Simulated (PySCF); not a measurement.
# Two attempts at GeH3Cl (GeClH3)

Wanted: energy and one-electron properties of GeH3Cl (GeClH3), CASSCF(4,5)/def2-SVPD.

The results are computed with PySCF 2.14.0.

3 further runs of the same task are left out: 3 set aside as unsound or not needed.

**What is known from experiment.**

The values here refer to the free GeH₃Cl molecule, a symmetric top of C₃ᵥ symmetry, and all are compiled values from reference works. The Ge–Cl bond length is 2.150 Å, from infrared and microwave spectroscopy of the gas [3]. The total electric dipole moment in the gas phase is 2.13 ± 0.02 D [2].

Vibrational spectroscopy of the gas gives all six fundamentals, three of species a₁ and three doubly degenerate ones of species e. The Ge–H stretches lie at 2121 cm⁻¹ (ν₁, a₁) and 2129.1 cm⁻¹ (ν₄, e) [1]. The GeH₃ deformations follow at 848 cm⁻¹ (ν₂, a₁) and 874.7 cm⁻¹ (ν₅, e), and the GeH₃ rock at 603.9 cm⁻¹ (ν₆, e) [1]. The lowest fundamental, mainly the Ge–Cl stretch, is at 423 cm⁻¹ (ν₃, a₁) [1]. The two Ge–H stretches are thus only about 8 cm⁻¹ apart, with the degenerate one higher, while the two deformations differ by about 27 cm⁻¹ in the same order.

These are observed fundamentals, and anharmonicity places the two Ge–H stretches some tens of cm⁻¹ below the corresponding harmonic frequencies, with much smaller effects expected for the Ge–Cl stretch. The compiled values suit a general check of a calculation better than a fine test.

Sources

[1] a printed reference work, on vibrational frequencies of small polyatomic molecules
[2] a printed reference work, on gas-phase electric dipole moments of inorganic molecules
[3] a printed reference work, on gas-phase molecular structures, bond lengths and angles

The runs below aren't set against these values.

### 1 The molecule

GeH3Cl: 5 atoms, total charge 0, spin state singlet. As SMILES, `[H][Ge]([H])([H])[Cl]`. Geometry: a GFN2-xTB relaxation, a rough one for these elements and not checked as a minimum.

Bond lengths: Ge1–Cl2 2.085 Å, Ge1–H3 1.500 Å, Ge1–H4 1.500 Å, Ge1–H5 1.500 Å. Angles: Cl2–Ge1–H3 108.9°, Cl2–Ge1–H4 108.9°, Cl2–Ge1–H5 109.0°, H3–Ge1–H4 110.0°, H3–Ge1–H5 110.0°, H4–Ge1–H5 110.0°.

### 2 The input as first written

Input file calc.py:

```python
import numpy
from pyscf import gto, scf, mp, mcscf, lo

system = gto.M(
    atom=[
    ('Ge', (-0.001757, 0.001984, -0.236632)),
    ('Cl', (0.023489, -0.035640, 3.703825)),
    ('H', (2.673433, 0.019540, -1.173066)),
    ('H', (-1.355519, 2.329465, -1.122478)),
    ('H', (-1.339646, -2.315368, -1.171630)),
],
    basis='def2-svpd',
    verbose=3,
    max_memory=1860,
)

calc0 = scf.RHF(system)
calc0.max_cycle = 80
calc0.kernel()

pt = mp.MP2(scf.addons.convert_to_uhf(calc0)).run()
noons, natorbs = mcscf.addons.make_natural_orbitals(pt)
print('natural occupations', numpy.round(noons[:40], 4))
cas = mcscf.CASSCF(calc0, 5, 4)
cas.fix_spin_(ss=0.0)
cas.kernel(natorbs)
e_tot = cas.e_tot
print('E(%s) = %.9f' % ('CASSCF', e_tot))
dip = calc0.dip_moment()
pop, q = calc0.mulliken_pop()
quad = calc0.quad_moment()
occ = calc0.mo_coeff[:, calc0.mo_occ > 0]
iaos = lo.vec_lowdin(lo.iao.iao(system, occ), calc0.get_ovlp())
c = iaos.T @ calc0.get_ovlp() @ occ
pop_iao, q_iao = scf.hf.mulliken_pop(lo.iao.reference_mol(system), (c * calc0.mo_occ[calc0.mo_occ > 0]) @ c.T, numpy.eye(c.shape[0]), verbose=0)
print('IAO charges', numpy.round(q_iao, 4))
dm_corr = cas.make_rdm1()
dip_corr = scf.hf.dip_moment(system, dm_corr)
cas.analyze()
```

Started as:

```bash
OMP_NUM_THREADS=1 python calc.py
```

Output:

```text
converged SCF energy = -2535.67882271967
[... 6 lines left out ...]
CASSCF energy = -2535.88139344022
[... 2 lines left out ...]
Dipole moment(X, Y, Z, Debye): -0.06489,  0.09669, -9.98599
[... 98 lines left out ...]
IAO charges [ 0.5335 -0.5862  0.0175  0.0177  0.0175]
Dipole moment(X, Y, Z, Debye): -0.09113,  0.13609, -14.15447
```

Wall time 9 s (1 thread of Arm Neoverse V2, shared host); peak memory 0.32 GiB.

### 3 What went wrong

The run finished; that doesn't make the result usable.

The fault: numbers in bohr are read as ångström, which stretches the molecule by 1.89. As the program read them, the closest atoms are 2.83 Å apart, against 1.50 Å in the sound input.

### 4 Second attempt

Input file job.py:

```python
import numpy
from pyscf import gto, scf, mp, mcscf, lo

system = gto.M(
    atom=[
    ('Ge', (-0.000930, 0.001050, -0.125220)),
    ('Cl', (0.012430, -0.018860, 1.959980)),
    ('H', (1.414720, 0.010340, -0.620760)),
    ('H', (-0.717310, 1.232700, -0.593990)),
    ('H', (-0.708910, -1.225240, -0.620000)),
],
    basis='def2-svpd',
    max_memory=1860,
    verbose=4,
)

myscf = scf.RHF(system)
myscf.kernel()

pt = mp.MP2(scf.addons.convert_to_uhf(myscf)).run()
noons, natorbs = mcscf.addons.make_natural_orbitals(pt)
print('natural occupations', numpy.round(noons[:40], 4))
cas = mcscf.CASSCF(myscf, 5, 4)
cas.fix_spin_(ss=0.0)
cas.kernel(natorbs)
etot = cas.e_tot
print('E = %.10f Eh' % etot)
dip = myscf.dip_moment()
pop, q = myscf.mulliken_pop()
quad = myscf.quad_moment()
occ = myscf.mo_coeff[:, myscf.mo_occ > 0]
iaos = lo.vec_lowdin(lo.iao.iao(system, occ), myscf.get_ovlp())
c = iaos.T @ myscf.get_ovlp() @ occ
pop_iao, q_iao = scf.hf.mulliken_pop(lo.iao.reference_mol(system), (c * myscf.mo_occ[myscf.mo_occ > 0]) @ c.T, numpy.eye(c.shape[0]), verbose=0)
print('IAO charges', numpy.round(q_iao, 4))
dm_corr = cas.make_rdm1()
dip_corr = scf.hf.dip_moment(system, dm_corr)
cas.analyze()
```

Started as:

```bash
OMP_NUM_THREADS=1 python job.py
```

Output:

```text
PySCF version 2.14.0

[... 57 lines left out ...]
converged SCF energy = -2536.24286209606
[... 34 lines left out ...]
sorting_mo_energy = False
[... 28 lines left out ...]
1-step CASSCF converged in   7 macro (121 JK  24 micro) steps
[... 2 lines left out ...]
CASSCF energy = -2536.28166232059
[... 2 lines left out ...]
Dipole moment(X, Y, Z, Debye): -0.01197,  0.01615, -1.76377
[... 99 lines left out ...]
Dipole moment(X, Y, Z, Debye): -0.01143,  0.01656, -1.59969
[... 1 line left out ...]
Natural orbital (expansion on meta-Lowdin AOs) in CAS space
[... 424 lines left out ...]
spin of  4H =      0.00000
```

Wall time 16 s (1 thread of Arm Neoverse V2, shared host); peak memory 0.32 GiB.

Atomic charges (e):

```
atom  Mulliken     IAO
 Ge1    +0.955  +0.795
 Cl2    -0.587  -0.357
  H3    -0.122  -0.146
  H4    -0.123  -0.146
  H5    -0.122  -0.146
```

### 5 What came out

Level: CASSCF(4,5)/def2-SVPD.

```
                             quantity           value
                         total energy  -2536.28166 Eh
   dipole moment (correlated density)          1.60 D
  HOMO energy (Hartree–Fock orbitals)       -12.17 eV
  LUMO energy (Hartree–Fock orbitals)         1.88 eV
HOMO–LUMO gap (Hartree–Fock orbitals)        14.05 eV
```

In words: The first attempt's energy was +10.892 eV off this one. Mulliken charges of the mean-field density run from -0.59 on Cl2 to +0.95 on Ge1; in a basis this large or diffuse they mean little.
